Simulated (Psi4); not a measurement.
# ICl (iodine monochloride): a chain of runs

Wanted: a geometry optimisation (singlet ICl, r2SCAN-3c/def2-mTZVPP), then a single-point energy (doublet ICl+, U-r2SCAN-3c/def2-mTZVPP), then a geometry optimisation (doublet ICl+, U-r2SCAN-3c/def2-mTZVPP), then a single-point energy (singlet ICl, r2SCAN-3c/def2-mTZVPP) of ClI. 

The calculation is run with Psi4 1.11.

**What is known from experiment.**

All values here are compiled ones from reference works and refer to the gas.

Thermochemistry gives a small positive enthalpy of formation from the elements. At 298 K it is 17.5 ± 0.1 kJ/mol [2], and another compilation has a standard value of 4.25 kcal/mol [1], about 18 kJ/mol. At 0 K the values are 19.1 ± 0.1 kJ/mol [2] and 4.574 ± 0.025 kcal/mol [3], which agree within their uncertainties. The reference state of iodine is the crystal, so a calculated formation enthalpy also needs the energy of solid iodine; the dissociation energy avoids this.

For dissociation into atoms, compiled thermochemical data give 49.6 kcal/mol at 298 K [4]. This is slightly low for that temperature, where the usual value is a little over 50 kcal/mol. Other compilations give an experimental bond energy of 50.5 kcal/mol [5] and a dissociation energy of 2.16 eV [6], about 50 kcal/mol. A static calculation without spin-orbit coupling overestimates the dissociation energy by roughly 0.35 eV, mostly because it misses the fine-structure lowering of the free iodine atom, and by a further 0.02 eV or so if zero-point energy is omitted.

Ionisation of the molecule requires 10.088 ± 0.01 eV [2].

For the bond length, a compilation based mainly on molecular spectroscopy gives 2.32 Å [7], and another gives 2.3207 Å [8].

Hyperfine structure in the microwave rotational spectrum gives a ³⁵Cl quadrupole coupling constant, eQq/h, of −82.5 MHz [10]; the same magnitude appears in a second compilation [9]. This is an older result, and later work gives about −86 MHz. For ¹²⁷I the compiled magnitude is 2944 MHz [9], also an old value, with later measurements slightly smaller.

Sources

[1] a printed reference work, on standard formation enthalpies of inorganic substances
[2] a printed reference work, on gas-phase ionization energies and ion thermochemistry of chlorine compounds
[3] a printed reference work, on enthalpies of formation of small gas molecules
[4] a printed reference work, on bond dissociation energies of gaseous molecules
[5] a printed reference work, on polar covalence and bond energies of gaseous halides
[6] a printed reference work, on electron affinities and diatomic molecule dissociation energies
[7] a printed reference work, on bond energies and bond lengths of simple molecules
[8] a printed reference work, on bond force constants and lengths of diatomic molecules
[9] a printed reference work, on nuclear quadrupole coupling in diatomic halides
[10] a printed reference work, on nuclear quadrupole coupling constants and chemical bonding

The runs below aren't set against these values.

## (1) The structure to begin with

ICl has 2 atoms, charge 0, and is taken as a singlet. SMILES: `ClI`. All atoms were displaced at random from a relaxed shape. The run starts from this shape.

Bond lengths: Cl1–I2 2.364 Å.

## (2) A structure relaxation at r2SCAN-3c/def2-mTZVPP (density fitting, core potential) (run 1)

job.py

```python
import psi4

psi4.set_memory(1600000000)
psi4.set_num_threads(1)
psi4.core.set_output_file('output.dat', False)

geom = psi4.geometry("""
Cl
I 1 2.363936
units angstrom
symmetry c1
""")

e, wfn = psi4.optimize("R2SCAN-3C", return_wfn=True)
print(f'R2SCAN-3C energy: {e:.10f} Eh')
geom.save_xyz_file('final.xyz', False)
```

Launch:

```console
python job.py
```

output.dat:

```text
[...]
  Running in c1 symmetry.
[...]
  Nuclear repulsion =   95.138072492127534
[...]
  Multiplicity = 1
[...]
  Nalpha       = 21
  Nbeta        = 21
[...]
    Number of basis functions: 63
[...]
   @DF-RKS iter   1:  -757.20458761195209   -1.65868e+00   1.81343e-02 ADIIS/DIIS
[...]
   @DF-RKS iter  11:  -757.90637286835795    2.27374e-13   7.82944e-09 DIIS
[...]
  @DF-RKS Final Energy:  -757.90637286835795
   => Energetics <=
    Nuclear Repulsion Energy =             95.1380724921275345
    One-Electron Energy =               -1341.9320601494764560
    Two-Electron Energy =                 539.4078470896979525
    DFT Exchange-Correlation Energy =     -50.5214540346771273
    Empirical Dispersion Energy =           0.0012217339702023
    VV10 Nonlocal Energy =                  0.0000000000000000
    Total Energy =                       -757.9063728683579484
[...]
 Multipole Moments:
 ------------------------------------------------------------------------------------
     Multipole            Electronic (a.u.)      Nuclear  (a.u.)        Total (a.u.)
 ------------------------------------------------------------------------------------
 L = 1.  Multiply by 2.5417464519 to convert [e a0] to [Debye]
 Dipole X            :          0.0000001            0.0000000            0.0000001
 Dipole Y            :         -0.0000002            0.0000000           -0.0000002
 Dipole Z            :         35.8940772          -35.4110102            0.4830670
 Magnitude           :                                                    0.4830670
[...]
  -Total Gradient:
     Atom            X                  Y                   Z
    ------   -----------------  -----------------  -----------------
       1       -0.000000001047     0.000000001674     0.000163662862
       2        0.000000001212    -0.000000001936    -0.000093864050
[...]
```

On the terminal:

```text
Some dependencies such as QCElemental have not yet finished migration to pydantic v2. If issues are encountered please downgrade pydantic or upgrade QCElemental as appropriate
Optimizer: Optimization complete!
R2SCAN-3C energy: -757.9063728684 Eh
```

It took 5.1 s on 1 thread of Intel Xeon 6975P-C (Granite Rapids), shared host; peak memory 0.39 GiB.

## (3) The doublet cation: the energy at U-r2SCAN-3c/def2-mTZVPP (density fitting, core potential) (run 2)

cli.inp

```
memory 1600 mb

molecule {
  1 2
  Cl     0.027840    -0.040606    -0.050621
  I      0.030753     0.016687     2.312619
  units angstrom
  symmetry c1
}

set {
  reference uks
}

E, wfn = energy('r2scan-3c', return_wfn=True)
```

Launch:

```console
psi4 -i cli.inp -o cli.out -n 1
```

cli.out:

```text
[...]
    !!!  WARNING: ECP capability is in beta. Please check occupations closely.  !!!
[...]
  Running in c1 symmetry.
[...]
  Nuclear repulsion =   95.138065180625560
[...]
  Multiplicity = 2
[...]
  Nalpha       = 21
  Nbeta        = 20
[...]
    Number of basis functions: 63
[...]
   @DF-UKS iter   1:  -756.63854474158290   -1.17340e+00   1.90612e-02 DIIS/ADIIS
[...]
   @DF-UKS iter  10:  -757.53062696393079   -2.59648e-08   3.96763e-07 DIIS
[...]
   @S^2 Observed:                7.526589758E-01
[...]
  @DF-UKS Final Energy:  -757.53062696393079
   => Energetics <=
    Nuclear Repulsion Energy =             95.1380651806255599
    One-Electron Energy =               -1330.1070186684132750
    Two-Electron Energy =                 527.6384620876494864
    DFT Exchange-Correlation Energy =     -50.2013692719418572
    Empirical Dispersion Energy =           0.0012337081494130
    VV10 Nonlocal Energy =                  0.0000000000000000
    Total Energy =                       -757.5306269639307857
  UHF NO Occupations:
  HONO-2 :   19  A 1.9995707
  HONO-1 :   20  A 1.9993659
[...]
 Multipole Moments:
 ------------------------------------------------------------------------------------
     Multipole            Electronic (a.u.)      Nuclear  (a.u.)        Total (a.u.)
 ------------------------------------------------------------------------------------
 L = 1.  Multiply by 2.5417464519 to convert [e a0] to [Debye]
 Dipole X            :         -0.0000009            0.0000000           -0.0000009
 Dipole Y            :         -0.0000004            0.0000000           -0.0000004
 Dipole Z            :         35.4496640          -35.4110129            0.0386511
 Magnitude           :                                                    0.0386511
[...]
```

It took 4.8 s on 1 thread of Intel Xeon 6975P-C (Granite Rapids), shared host; peak memory 0.38 GiB.

## (4) The doublet cation: a geometry optimisation at U-r2SCAN-3c/def2-mTZVPP (density fitting, core potential) (run 3)

job.dat

```
memory 1.6 GB

molecule {
  1 2
  Cl     0.027840    -0.040606    -0.050621
  I      0.030753     0.016687     2.312619
  units angstrom
  symmetry c1
}

set reference uks

optimize("r2scan-3c")
print_variables()
```

Launch:

```console
psi4 job.dat job.out -n 1
```

job.out:

```text
[...]
    !!!  WARNING: ECP capability is in beta. Please check occupations closely.  !!!
[...]
  Running in c1 symmetry.
[...]
  Nuclear repulsion =   95.138065180625560
[...]
  Multiplicity = 2
[...]
  Nalpha       = 21
  Nbeta        = 20
[...]
    Number of basis functions: 63
[...]
   @DF-UKS iter   1:  -756.63854474158290   -1.17340e+00   1.90612e-02 DIIS/ADIIS
[...]
    !!!  WARNING: ECP capability is in beta. Please check occupations closely.  !!!
[...]
   @DF-UKS iter   6:  -757.53293364725914   -7.95808e-13   5.48541e-09 DIIS
[...]
   @S^2 Observed:                7.527080830E-01
[...]
  @DF-UKS Final Energy:  -757.53293364725914
   => Energetics <=
    Nuclear Repulsion Energy =             98.8066701486993679
    One-Electron Energy =               -1337.3508647261728584
    Two-Electron Energy =                 531.2383625898592072
    DFT Exchange-Correlation Energy =     -50.2285279873962978
    Empirical Dispersion Energy =           0.0014263277515028
    VV10 Nonlocal Energy =                  0.0000000000000000
    Total Energy =                       -757.5329336472591422
  UHF NO Occupations:
  HONO-2 :   19  A 1.9995439
  HONO-1 :   20  A 1.9993451
[...]
  -Total Gradient:
     Atom            X                  Y                   Z
    ------   -----------------  -----------------  -----------------
       1       -0.000000000000     0.000000000000     0.000097339115
       2        0.000000000000     0.000000000000     0.000195108387
[...]
```

Standard output:

```text
Optimizer: Optimization complete!
```

It took 20 s on 1 thread of Intel Xeon 6975P-C (Granite Rapids), shared host; peak memory 0.41 GiB.

The path in brief:

```tsv
step	energy from the first frame kept (eV)	largest force (eV/Å)
0	0.0000	1.2895
1	-0.0614	0.2643
2	-0.0626	0.0596
3	-0.0628	0.0192
4	-0.0628	0.0100
```

After the run. Bond lengths: Cl1–I2 2.276 Å.

## (5) A single-point energy at r2SCAN-3c/def2-mTZVPP (density fitting, core potential) (run 4)

cli.py

```python
import psi4

psi4.set_memory(1600000000)
psi4.set_num_threads(1)
psi4.core.set_output_file('cli.out', False)

geom = psi4.geometry("""
Cl     0.027925    -0.038938     0.018169
I      0.030730     0.016227     2.293664
""")

psi4.set_options({
    'reference': 'rks',
})

result, w = psi4.energy("r2scan-3c", return_wfn=True)
print('E =', round(result, 9))
for k, v in sorted(psi4.core.scalar_variables().items()):
    print(f'{k:45s} {v:18.10f}')
```

Launch:

```console
python cli.py
```

cli.out:

```text
[...]
    !!!  WARNING: ECP capability is in beta. Please check occupations closely.  !!!
[...]
  Running in c2v symmetry.
[...]
  Nuclear repulsion =   98.806669740955613
[...]
  Multiplicity = 1
[...]
  Nalpha       = 21
  Nbeta        = 21
[...]
    Number of basis functions: 63
[...]
   @DF-RKS iter   1:  -757.22458738187470   -1.64559e+00   3.14793e-02 ADIIS/DIIS
[...]
   @DF-RKS iter   9:  -757.90422505053834   -8.51253e-09   3.82582e-07 DIIS
[...]
  @DF-RKS Final Energy:  -757.90422505053834
   => Energetics <=
    Nuclear Repulsion Energy =             98.8066697409556127
    One-Electron Energy =               -1349.2516699872480785
    Two-Electron Energy =                 543.0877331878518817
    DFT Exchange-Correlation Energy =     -50.5483723365646469
    Empirical Dispersion Energy =           0.0014143444669019
    VV10 Nonlocal Energy =                  0.0000000000000000
    Total Energy =                       -757.9042250505383436
[...]
 Multipole Moments:
 ------------------------------------------------------------------------------------
     Multipole            Electronic (a.u.)      Nuclear  (a.u.)        Total (a.u.)
 ------------------------------------------------------------------------------------
 L = 1.  Multiply by 2.5417464519 to convert [e a0] to [Debye]
 Dipole X            :          0.0000000            0.0000000            0.0000000
 Dipole Y            :          0.0000000            0.0000000            0.0000000
 Dipole Z            :         34.5044646          -34.0962332            0.4082314
 Magnitude           :                                                    0.4082314
[...]
```

On the terminal:

```text
E = -757.904225051
CURRENT ENERGY                                   -757.9042250505
CURRENT REFERENCE ENERGY                         -757.9042250505
DD SOLVATION ENERGY                                 0.0000000000
DFT FUNCTIONAL TOTAL ENERGY                      -757.9056393950
DFT TOTAL ENERGY                                 -757.9042250505
DFT VV10 ENERGY                                     0.0000000000
DFT XC ENERGY                                     -50.5483723366
DISPERSION CORRECTION ENERGY                        0.0014143445
GRID ELECTRONS ALPHA                               20.9999982016
GRID ELECTRONS BETA                                20.9999982016
GRID ELECTRONS TOTAL                               41.9999964033
NUCLEAR REPULSION ENERGY                           98.8066697410
ONE-ELECTRON ENERGY                             -1349.2516699872
PCM POLARIZATION ENERGY                             0.0000000000
PE ENERGY                                           0.0000000000
R2SCAN3C DISPERSION CORRECTION ENERGY              -0.0003515029
SCF ITERATION ENERGY                             -757.9042250505
SCF ITERATIONS                                      9.0000000000
SCF TOTAL ENERGY                                 -757.9042250505
TWO-ELECTRON ENERGY                               543.0877331879
XC GRID RADIAL POINTS                              75.0000000000
XC GRID SPHERICAL POINTS                          302.0000000000
XC GRID TOTAL POINTS                            41558.0000000000
```

It took 4.2 s on 1 thread of Intel Xeon 6975P-C (Granite Rapids), shared host; peak memory 0.38 GiB.

## (6) What came out

```
                                                               quantity          value
                  run 1, r2SCAN-3c/def2-mTZVPP: total energy at the end  -757.90637 Eh
                            run 1, r2SCAN-3c/def2-mTZVPP: dipole moment         1.23 D
                              run 1, r2SCAN-3c/def2-mTZVPP: HOMO energy       -6.96 eV
                              run 1, r2SCAN-3c/def2-mTZVPP: LUMO energy       -4.64 eV
                            run 1, r2SCAN-3c/def2-mTZVPP: HOMO–LUMO gap        2.32 eV
                              run 1, r2SCAN-3c/def2-mTZVPP: bond length        2.364 Å
                                    doublet cation, run 2: total energy  -757.53063 Eh
              doublet cation, run 2: HOMO energy (highest over α and β)      -13.73 eV
               doublet cation, run 2: LUMO energy (lowest over α and β)      -13.42 eV
                                            doublet cation, run 2: ⟨S²⟩          0.753
                         doublet cation, run 3: total energy at the end  -757.53293 Eh
              doublet cation, run 3: HOMO energy (highest over α and β)      -13.63 eV
               doublet cation, run 3: LUMO energy (lowest over α and β)      -13.31 eV
                                     doublet cation, run 3: bond length        2.276 Å
                                            doublet cation, run 3: ⟨S²⟩          0.753
                             run 4, r2SCAN-3c/def2-mTZVPP: total energy  -757.90423 Eh
                            run 4, r2SCAN-3c/def2-mTZVPP: dipole moment         1.04 D
                              run 4, r2SCAN-3c/def2-mTZVPP: HOMO energy       -6.82 eV
                              run 4, r2SCAN-3c/def2-mTZVPP: LUMO energy       -4.12 eV
                            run 4, r2SCAN-3c/def2-mTZVPP: HOMO–LUMO gap        2.70 eV
adiabatic ionisation energy (to the doublet cation, no zero-point term)      10.162 eV
```

In words: The adiabatic ionisation energy (to the doublet cation, no zero-point term) is 10.16 eV (980 kJ/mol). The optimisation (doublet cation, run 3) took 5 steps and changed the energy by -0.063 eV.
